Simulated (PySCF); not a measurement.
# BBr₃: NMR shieldings, part 2 of 2

PySCF 2.14.0. Atoms count from 0.

### Step 5. NMR shieldings: B3LYP/pcJ-1 Br:dyall-v2z (B3LYP), spin–orbit

Job settings and geometry (Å):

```
{"job": {"kind": "hnmr", "xc": "B3LYP", "basis": {"default": "pcJ-1", "Br": "dyall-v2z"}, "rel": "so"}, "charge": 0, "multiplicity": 1}
Br     1.836369    -0.358652    -0.252538
B     -0.041937    -0.081412    -0.269942
Br    -0.751450     1.565244    -0.895210
Br    -1.210138    -1.450749     0.335108
```

With the program's defaults for keys left out, this is: B3LYP/pcJ-1 Br:dyall-v2z GIAO NMR shielding, X2C with spin-orbit coupling, screened-nuclear two-electron part, Gaussian nuclei, gas phase.

What it wrote:

```text
spin-free SCF
coarse grid: 27176 points
cycle   1  E = -7843.9773732069  dE =  2.225e-01  |g| = 3.432e-01  |ddm| = 2.057e+00
cycle   2  E = -7843.9236809937  dE =  5.369e-02  |g| = 5.372e-01  |ddm| = 7.215e-01
cycle   3  E = -7844.0025013184  dE = -7.882e-02  |g| = 8.483e-02  |ddm| = 4.995e-01
cycle   4  E = -7844.0035827394  dE = -1.081e-03  |g| = 1.829e-02  |ddm| = 5.235e-02
cycle   5  E = -7844.0035965319  dE = -1.379e-05  |g| = 2.322e-03  |ddm| = 5.428e-03
cycle   6  E = -7844.0035973922  dE = -8.603e-07  |g| = 9.330e-04  |ddm| = 2.638e-03
final grid: 50432 points
cycle   7  E = -7844.0039096215  dE = -7.256e-08  |g| = 1.107e-03  |ddm| = 1.075e-03
cycle   8  E = -7844.0039096203  dE =  1.201e-09  |g| = 1.240e-03  |ddm| = 8.928e-04
cycle   9  E = -7844.0039096855  dE = -6.517e-08  |g| = 3.297e-05  |ddm| = 3.914e-04
cycle  10  E = -7844.0039096856  dE = -1.892e-10  |g| = 8.929e-06  |ddm| = 4.199e-05
converged SCF energy = -7844.0039096856
two-component SCF
cycle   1  E = -7843.8032587192  dE = -7.844e+03  |FDS-SDF| = 3.802e+01
cycle   2  E = -7844.2382388954  dE = -4.350e-01  |FDS-SDF| = 1.348e-01
cycle   3  E = -7844.2385008827  dE = -2.620e-04  |FDS-SDF| = 5.232e-03
cycle   4  E = -7844.2385123803  dE = -1.150e-05  |FDS-SDF| = 3.168e-03
cycle   5  E = -7844.2385134131  dE = -1.033e-06  |FDS-SDF| = 8.888e-04
cycle   6  E = -7844.2385137805  dE = -3.674e-07  |FDS-SDF| = 1.560e-04
cycle   7  E = -7844.2385137865  dE = -5.963e-09  |FDS-SDF| = 1.311e-04
cycle   8  E = -7844.2385137915  dE = -4.966e-09  |FDS-SDF| = 1.026e-05
converged, E = -7844.2385137915

Field gradients (au) and densities at the nuclei (bohr^-3)
atom        Vxx        Vyy        Vzz        centre      nuclear mean
  0 Br    -1.2486    -3.8940     5.1426      40821.590      40761.644
  1 B     -0.1223    -0.1224     0.2448         70.980         70.979
  2 Br    -1.2491    -3.8939     5.1430      40821.590      40761.644
  3 Br    -1.2511    -3.8937     5.1448      40821.590      40761.644
without picture change
  0 Br                           5.3137                     66250.655
  2 Br                           5.3140                     66250.655
  3 Br                           5.3159                     66250.655

Core orbital energies (eV)
atom   shell        mean    spread
  0 Br 1s       -13353.364   0.000
  0 Br 2s        -1749.939   0.000
  0 Br 3s         -245.272   0.000
  0 Br 4s          -22.575   0.000
  0 Br 2p1/2     -1574.719   0.000
  0 Br 2p3/2     -1527.416   0.047
  0 Br 3p1/2      -184.082   0.000
  0 Br 3p3/2      -177.161   0.166
  0 Br 3d3/2       -70.963   0.187
  0 Br 3d5/2       -69.884   0.249
  2 Br 1s       -13353.364   0.000
  2 Br 2s        -1749.938   0.000
  2 Br 3s         -245.272   0.000
  2 Br 4s          -22.574   0.000
  2 Br 2p1/2     -1574.718   0.000
  2 Br 2p3/2     -1527.415   0.047
  2 Br 3p1/2      -184.082   0.000
  2 Br 3p3/2      -177.160   0.166
  2 Br 3d3/2       -70.962   0.187
  2 Br 3d5/2       -69.884   0.249
  3 Br 1s       -13353.365   0.000
  3 Br 2s        -1749.939   0.000
  3 Br 3s         -245.273   0.000
  3 Br 4s          -22.575   0.000
  3 Br 2p1/2     -1574.720   0.000
  3 Br 2p3/2     -1527.417   0.047
  3 Br 3p1/2      -184.083   0.000
  3 Br 3p3/2      -177.161   0.166
  3 Br 3d3/2       -70.963   0.187
  3 Br 3d5/2       -69.885   0.249

Shielding tensors (ppm)
atom      isotropic    diamagn.    paramagn.     s11        s22        s33       span
  0 Br     2177.78     2987.80     -810.02    1559.07    2423.54    2550.74     991.67
  1 B        64.17      189.41     -125.24      29.88      29.91     132.71     102.83
  2 Br     2177.76     2987.74     -809.98    1558.91    2423.36    2551.02     992.10
  3 Br     2178.49     2987.77     -809.28    1559.55    2424.35    2551.58     992.02
```

Wall time 4.5 min (1 thread of Arm Neoverse V1, shared host); peak memory 1.5 GiB.

From this job:

| quantity | value |
| --- | --- |
| energy from spin-orbit coupling | -0.2346 Eh |

### Step 6. NMR shieldings: BHandHLYP/pcJ-1 Br:dyall-v2z (BHandHLYP), spin–orbit

Job settings and geometry (Å):

```
{"job": {"kind": "hnmr", "xc": "BHandHLYP", "basis": {"default": "pcJ-1", "Br": "dyall-v2z"}, "rel": "so"}, "charge": 0, "multiplicity": 1}
Br     1.836369    -0.358652    -0.252538
B     -0.041937    -0.081412    -0.269942
Br    -0.751450     1.565244    -0.895210
Br    -1.210138    -1.450749     0.335108
```

Level: BHandHLYP/pcJ-1 Br:dyall-v2z GIAO NMR shielding, X2C with spin-orbit coupling, screened-nuclear two-electron part, Gaussian nuclei, gas phase.

What it wrote:

```text
spin-free SCF
coarse grid: 27176 points
cycle   1  E = -7843.7375312211  dE =  3.359e-01  |g| = 4.142e-01  |ddm| = 1.973e+00
cycle   2  E = -7843.7128992636  dE =  2.463e-02  |g| = 5.288e-01  |ddm| = 7.854e-01
cycle   3  E = -7843.7874055637  dE = -7.451e-02  |g| = 4.015e-02  |ddm| = 4.553e-01
cycle   4  E = -7843.7875904655  dE = -1.849e-04  |g| = 1.737e-02  |ddm| = 2.475e-02
cycle   5  E = -7843.7876118989  dE = -2.143e-05  |g| = 2.439e-03  |ddm| = 8.070e-03
cycle   6  E = -7843.7876132997  dE = -1.401e-06  |g| = 7.747e-04  |ddm| = 3.629e-03
final grid: 50432 points
cycle   7  E = -7843.7878255045  dE = -9.699e-08  |g| = 7.181e-04  |ddm| = 9.808e-04
cycle   8  E = -7843.7878255153  dE = -1.075e-08  |g| = 6.689e-04  |ddm| = 5.653e-04
cycle   9  E = -7843.7878255383  dE = -2.296e-08  |g| = 3.149e-05  |ddm| = 2.237e-04
cycle  10  E = -7843.7878255384  dE = -1.673e-10  |g| = 2.024e-05  |ddm| = 4.511e-05
converged SCF energy = -7843.7878255384
two-component SCF
cycle   1  E = -7843.5875430228  dE = -7.844e+03  |FDS-SDF| = 3.798e+01
cycle   2  E = -7844.0204253889  dE = -4.329e-01  |FDS-SDF| = 3.261e-01
cycle   3  E = -7844.0214576916  dE = -1.032e-03  |FDS-SDF| = 1.761e-02
cycle   4  E = -7844.0215360226  dE = -7.833e-05  |FDS-SDF| = 4.358e-03
cycle   5  E = -7844.0215540345  dE = -1.801e-05  |FDS-SDF| = 2.360e-03
cycle   6  E = -7844.0215570569  dE = -3.022e-06  |FDS-SDF| = 8.731e-04
cycle   7  E = -7844.0215578691  dE = -8.122e-07  |FDS-SDF| = 9.749e-05
cycle   8  E = -7844.0215578744  dE = -5.341e-09  |FDS-SDF| = 5.442e-05
converged, E = -7844.0215578744

Field gradients (au) and densities at the nuclei (bohr^-3)
atom        Vxx        Vyy        Vzz        centre      nuclear mean
  0 Br    -1.3992    -3.8979     5.2971      40794.469      40734.743
  1 B     -0.1389    -0.1390     0.2779         70.829         70.828
  2 Br    -1.4000    -3.8978     5.2978      40794.469      40734.743
  3 Br    -1.4018    -3.8977     5.2995      40794.470      40734.743
without picture change
  0 Br                           5.4743                     66196.590
  2 Br                           5.4750                     66196.590
  3 Br                           5.4767                     66196.591

Core orbital energies (eV)
atom   shell        mean    spread
  0 Br 1s       -13431.168   0.000
  0 Br 2s        -1778.625   0.000
  0 Br 3s         -257.486   0.000
  0 Br 4s          -25.108   0.000
  0 Br 2p1/2     -1598.604   0.000
  0 Br 2p3/2     -1550.896   0.037
  0 Br 3p1/2      -194.073   0.000
  0 Br 3p3/2      -186.993   0.149
  0 Br 3d3/2       -76.937   0.188
  0 Br 3d5/2       -75.820   0.251
  2 Br 1s       -13431.167   0.000
  2 Br 2s        -1778.625   0.000
  2 Br 3s         -257.485   0.000
  2 Br 4s          -25.107   0.000
  2 Br 2p1/2     -1598.603   0.000
  2 Br 2p3/2     -1550.896   0.037
  2 Br 3p1/2      -194.072   0.000
  2 Br 3p3/2      -186.993   0.149
  2 Br 3d3/2       -76.936   0.188
  2 Br 3d5/2       -75.820   0.251
  3 Br 1s       -13431.169   0.000
  3 Br 2s        -1778.626   0.000
  3 Br 3s         -257.487   0.000
  3 Br 4s          -25.108   0.000
  3 Br 2p1/2     -1598.605   0.000
  3 Br 2p3/2     -1550.897   0.037
  3 Br 3p1/2      -194.073   0.000
  3 Br 3p3/2      -186.994   0.149
  3 Br 3d3/2       -76.938   0.188
  3 Br 3d5/2       -75.821   0.251

Shielding tensors (ppm)
atom      isotropic    diamagn.    paramagn.     s11        s22        s33       span
  0 Br     2295.08     2987.98     -692.90    1683.94    2517.53    2683.76     999.82
  1 B        68.35      188.27     -119.92      34.76      34.79     135.50     100.74
  2 Br     2295.07     2987.92     -692.85    1683.82    2517.35    2684.04    1000.22
  3 Br     2295.75     2987.95     -692.21    1684.43    2518.31    2684.50    1000.07
```

Wall time 4.7 min (1 thread of Arm Neoverse V1, shared host); peak memory 1.5 GiB.

From this job:

```csv
quantity,value
energy from spin-orbit coupling,-0.2337 Eh
```

### Step 7. Shieldings side by side

```
                                                         run     Br2     Br0     Br3    B1     time
            step 3, PBE/pcJ-1 Br:dyall-v2z (PBE), spin–orbit  2104.9  2104.9  2105.6  67.6     59 s
            step 4, KT2/pcJ-1 Br:dyall-v2z (KT2), spin–orbit  2155.2  2155.3  2156.0  80.4     51 s
        step 5, B3LYP/pcJ-1 Br:dyall-v2z (B3LYP), spin–orbit  2177.8  2177.8  2178.5  64.2  4.5 min
step 6, BHandHLYP/pcJ-1 Br:dyall-v2z (BHandHLYP), spin–orbit  2295.1  2295.1  2295.7  68.3  4.7 min
```

### Step 8. Results

The summary covers parts 1 to 2.

| quantity | value |
| --- | --- |
| point group | D3h |
| rotational constants (main isotopes) | 1.18, 1.18, 0.59 GHz |
| energy from spin-orbit coupling (step 3, PBE/pcJ-1 Br:dyall-v2z (PBE), spin–orbit) | -0.2347 Eh |
| shieldings (step 3, PBE/pcJ-1 Br:dyall-v2z (PBE), spin–orbit) | Br0 2104.9, B1 67.6, Br2 2104.9, Br3 2105.6 ppm |
| energy from spin-orbit coupling (step 4, KT2/pcJ-1 Br:dyall-v2z (KT2), spin–orbit) | -0.2348 Eh |
| shieldings (step 4, KT2/pcJ-1 Br:dyall-v2z (KT2), spin–orbit) | Br0 2155.3, B1 80.4, Br2 2155.2, Br3 2156.0 ppm |
| energy from spin-orbit coupling (step 5, B3LYP/pcJ-1 Br:dyall-v2z (B3LYP), spin–orbit) | -0.2346 Eh |
| shieldings (step 5, B3LYP/pcJ-1 Br:dyall-v2z (B3LYP), spin–orbit) | Br0 2177.8, B1 64.2, Br2 2177.8, Br3 2178.5 ppm |
| energy from spin-orbit coupling (step 6, BHandHLYP/pcJ-1 Br:dyall-v2z (BHandHLYP), spin–orbit) | -0.2337 Eh |
| shieldings (step 6, BHandHLYP/pcJ-1 Br:dyall-v2z (BHandHLYP), spin–orbit) | Br0 2295.1, B1 68.3, Br2 2295.1, Br3 2295.7 ppm |

In words: Over 6 steps the energy fell by 0.033 eV; of the close pairs, B1–Br3 changed most, 1.849 to 1.899 Å. No frequency check was run at this level, so the end point may be a saddle. Br2 (with its equivalent atoms) moves most between the runs, by 190 ppm; the labels say what changes from run to run.
